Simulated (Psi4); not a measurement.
# InCl (SMILES [Cl][In]) at wB97X/def2-TZVPPD (core potential)

Aim: the vertical ionisation energy of InCl at wB97X/def2-TZVPPD (core potential), from 2 runs. 

The results are computed with Psi4 1.11.

1 further run of the same task is left out (it didn't finish).

**Experimental background.**

These values, all taken from reference works, describe free InCl in the gas phase, not solid indium(I) chloride. In the ¹Σ ground state the bond length is 2.4012 Å [4]. Microwave spectroscopy gives Bₑ = 0.1090580 cm⁻¹ for ¹¹⁵In³⁵Cl in the X ¹Σ⁺ state [3], which corresponds to the same bond length. The harmonic wavenumber ωₑ of that state, from electronic band spectra, is 317.4 cm⁻¹ [3], to be compared with a computed harmonic value. In the excited A ³Π₀⁺ state the bond is shorter and stiffer: band spectra give rₑ = 2.333 Å, Bₑ = 0.1155 cm⁻¹ and ωₑ = 340.3 cm⁻¹ [3].

The dissociation energy D₀ of ¹¹⁵In³⁵Cl is given as 428 kJ/mol [1] and, from thermochemical data with spectroscopic evidence, as 4.44 eV [3], which is the same energy in other units. Another compilation gives 435 kJ/mol for the bond strength [2]. The difference of 7 kJ/mol is smaller than the effect of spin-orbit coupling, which lowers the separated atoms, chiefly indium, more than the molecule. A calculation that omits it overestimates the dissociation energy by roughly 20 kJ/mol (0.2 eV), before any other error.

The first ionisation energy is listed as 9.51 eV, a value that its source marks as less certain [6], while photoelectron spectroscopy gives a vertical value of 9.75 eV [3]. The latter is the one to set beside an energy difference computed at the geometry of the neutral molecule. In the ultraviolet, molecular absorption spectrometry uses a wavelength of 267.2 nm [5].

Microwave spectroscopy gives nuclear quadrupole coupling constants e²Qq of −657 MHz at indium and −13.7 MHz at chlorine [7]. A second compilation lists 657.48 MHz for ¹¹⁵In [8], which matches the microwave result in magnitude but not in sign, and is best read as a magnitude. The chlorine coupling is far weaker than in a free chlorine atom, as expected for a strongly ionic bond.

Sources

[1] a printed reference work, on Group 13 diatomic hydrides and halides
[2] a printed reference work, on melting points, boiling points and bond dissociation energies
[3] a printed reference work, on spectroscopic constants of diatomic indium halides
[4] a printed reference work, on bond properties of heteronuclear diatomic molecules
[5] a printed reference work, on molecular absorption spectrometry of diatomic metal halides
[6] a printed reference work, on gas-phase ionization energies and ion thermochemistry of chlorine compounds
[7] a printed reference work, on nuclear quadrupole coupling in group III compounds
[8] a printed reference work, on nuclear quadrupole resonance data for metal compounds

This is context; the session makes no direct comparison.

### 1 Starting point

The species is InCl (2 atoms), meant as a singlet with charge 0. As SMILES, `[Cl][In]`. The shape is that of a PBE0-D4/def2-TZVP optimisation.

Bond lengths: Cl1–In2 2.414 Å.

### 2 Energy and gradient at wB97X/def2-TZVPPD (core potential)

Input file input.dat:

```
memory 2.2 GB

molecule {
  Cl
  In 1 2.41352
  symmetry c1
  no_reorient
  no_com
}

set globals {
  basis def2-TZVPPD
  reference rks
  puream true
  e_convergence 1e-09
  d_convergence 1e-08
  scf_type pk
  dft_radial_points 99
  dft_spherical_points 590
}

E, wfn = gradient("wb97x", return_wfn=True)
print_variables()
```

Started as:

```sh
$ psi4 -n 1 input.dat output.dat
```

output.dat:

```text
[...]
    !!!  WARNING: ECP capability is in beta. Please check occupations closely.  !!!
[...]
  Running in c1 symmetry.
[...]
  Nuclear repulsion =   78.274165620831809
[...]
  Multiplicity = 1
[...]
  Nalpha       = 19
  Nbeta        = 19
[...]
    Number of basis functions: 107
[...]
   @RKS iter   1:  -650.34427307688816   -1.05659e+00   5.32772e-03 ADIIS/DIIS
[...]
   @RKS iter  11:  -650.46502482228129   -3.71756e-11   9.31375e-09 DIIS
[...]
    Orbital Energies [Eh]
    ---------------------
    Doubly Occupied:
       1A   -101.441010     2A     -9.491447     3A     -7.247549
       4A     -7.245497     5A     -7.245497     6A     -4.787790
       7A     -3.198288     8A     -3.198288     9A     -3.191003
      10A     -0.912451    11A     -0.886624    12A     -0.886624
      13A     -0.880995    14A     -0.880995    15A     -0.856580
      16A     -0.487750    17A     -0.395350    18A     -0.395350
      19A     -0.347400
[...]
  @RKS Final Energy:  -650.46502482228129
   => Energetics <=
    Nuclear Repulsion Energy =             78.2741656208318091
    One-Electron Energy =               -1127.5007856930305934
    Two-Electron Energy =                 431.8675520307738793
    DFT Exchange-Correlation Energy =     -33.1059567808564452
    Empirical Dispersion Energy =           0.0000000000000000
    VV10 Nonlocal Energy =                  0.0000000000000000
    Total Energy =                       -650.4650248222814071
[...]
 Multipole Moments:
 ------------------------------------------------------------------------------------
     Multipole            Electronic (a.u.)      Nuclear  (a.u.)        Total (a.u.)
 ------------------------------------------------------------------------------------
 L = 1.  Multiply by 2.5417464519 to convert [e a0] to [Debye]
 Dipole X            :         -0.0000000            0.0000000           -0.0000000
 Dipole Y            :          0.0000000            0.0000000            0.0000000
 Dipole Z            :         38.5293051          -37.0969316            1.4323735
 Magnitude           :                                                    1.4323735
[...]
  -Total Gradient:
     Atom            X                  Y                   Z
    ------   -----------------  -----------------  -----------------
       1        0.000000000329    -0.000000000417    -0.000148207875
       2       -0.000000000302     0.000000000385     0.001408877400
[...]
```

Wall time 34 s (1 thread of AMD EPYC 7R43 (Zen 3), shared host); peak memory 0.87 GiB.

### 3 The doublet cation, same level

Input file job.inp:

```
memory 2200 mb

molecule {
  1 2
  Cl     0.000000     0.000000    -0.013930
  In     0.000000     0.000000     2.399590
  symmetry c1
  no_reorient
  no_com
}

set {
  basis def2-TZVPPD
  reference uks
  puream true
  e_convergence 1e-09
  d_convergence 1e-08
  scf_type pk
  dft_radial_points 99
  dft_spherical_points 590
  maxiter 100
}

E, wfn = gradient('wb97x', return_wfn=True)
oeprop(wfn, 'QUADRUPOLE', 'DIPOLE', 'MAYER_INDICES', title='WB97X')
print_variables()
```

Started as:

```sh
$ psi4 -n 1 job.inp job.out
```

job.out:

```text
[...]
    !!!  WARNING: ECP capability is in beta. Please check occupations closely.  !!!
[...]
  Running in c1 symmetry.
[...]
  Nuclear repulsion =   78.274165620831809
[...]
  Multiplicity = 2
[...]
  Nalpha       = 19
  Nbeta        = 18
[...]
    Number of basis functions: 107
[...]
   @UKS iter   1:  -650.01929076765907   -7.25213e-01   4.32247e-03 DIIS/ADIIS
[...]
   @UKS iter  15:  -650.10782194544799   -7.76481e-11   8.78733e-09 DIIS
[...]
   @S^2 Observed:                7.625998740E-01
[...]
    Orbital Energies [Eh]
    ---------------------
    Alpha Occupied:
       1A   -101.720805     2A     -9.767380     3A     -7.533224
       4A     -7.518603     5A     -7.518603     6A     -5.064564
       7A     -3.473891     8A     -3.473891     9A     -3.469864
      10A     -1.187338    11A     -1.159899    12A     -1.159899
      13A     -1.157627    14A     -1.157627    15A     -1.129693
      16A     -0.753290    17A     -0.643861    18A     -0.643861
      19A     -0.615272
    Alpha Virtual:
      20A     -0.214871    21A     -0.214871    22A     -0.143696
      23A     -0.087467    24A     -0.041816    25A     -0.041816
[...]
  @UKS Final Energy:  -650.10782194544799
   => Energetics <=
    Nuclear Repulsion Energy =             78.2741656208318091
    One-Electron Energy =               -1117.2791841166558697
    Two-Electron Energy =                 421.8730903444450746
    DFT Exchange-Correlation Energy =     -32.9758937940690871
    Empirical Dispersion Energy =           0.0000000000000000
    VV10 Nonlocal Energy =                  0.0000000000000000
    Total Energy =                       -650.1078219454481086
[...]
  -Total Gradient:
     Atom            X                  Y                   Z
    ------   -----------------  -----------------  -----------------
       1        0.000000001343     0.000000028228    -0.013858844055
       2       -0.000000001103    -0.000000025716     0.013786959719
[...]
 Multipole Moments:
 ------------------------------------------------------------------------------------
     Multipole            Electronic (a.u.)      Nuclear  (a.u.)        Total (a.u.)
 ------------------------------------------------------------------------------------
 L = 1.  Multiply by 2.5417464519 to convert [e a0] to [Debye]
 Dipole X            :          0.0000001            0.0000000            0.0000001
 Dipole Y            :         -0.0000007            0.0000000           -0.0000007
 Dipole Z            :        -90.1364121           94.7784201            4.6420080
 Magnitude           :                                                    4.6420080
 L = 2.  Multiply by 1.3450342976 to convert [e a0^2] to [Debye ang]
 Quadrupole XX       :        -21.9017050            0.0000000          -21.9017050
 Quadrupole XY       :          0.0000000            0.0000000            0.0000000
[...]
```

It took 41 s on 1 thread of AMD EPYC 7R43 (Zen 3), shared host; peak memory 0.86 GiB.

### 4 Outcome

Level: wB97X/def2-TZVPPD (core potential).

| quantity | value |
| --- | --- |
| singlet InCl: total energy | -650.46502 Eh |
| singlet InCl: dipole moment | 3.64 D |
| singlet InCl: HOMO energy | -9.45 eV |
| singlet InCl: LUMO energy | -0.20 eV |
| singlet InCl: HOMO–LUMO gap | 9.25 eV |
| doublet cation: total energy | -650.10782 Eh |
| doublet cation: HOMO energy (highest over α and β) | -16.74 eV |
| doublet cation: LUMO energy (lowest over α and β) | -10.03 eV |
| doublet cation: ⟨S²⟩ | 0.763 |
| doublet cation: largest force on an atom | 0.713 eV/Å |
| vertical ionisation energy (to the doublet cation) | 9.720 eV |

The vertical ionisation energy comes to 9.72 eV (224 kcal/mol). The negative HOMO energy of the first species, 9.45 eV, lies 0.27 eV below that difference.
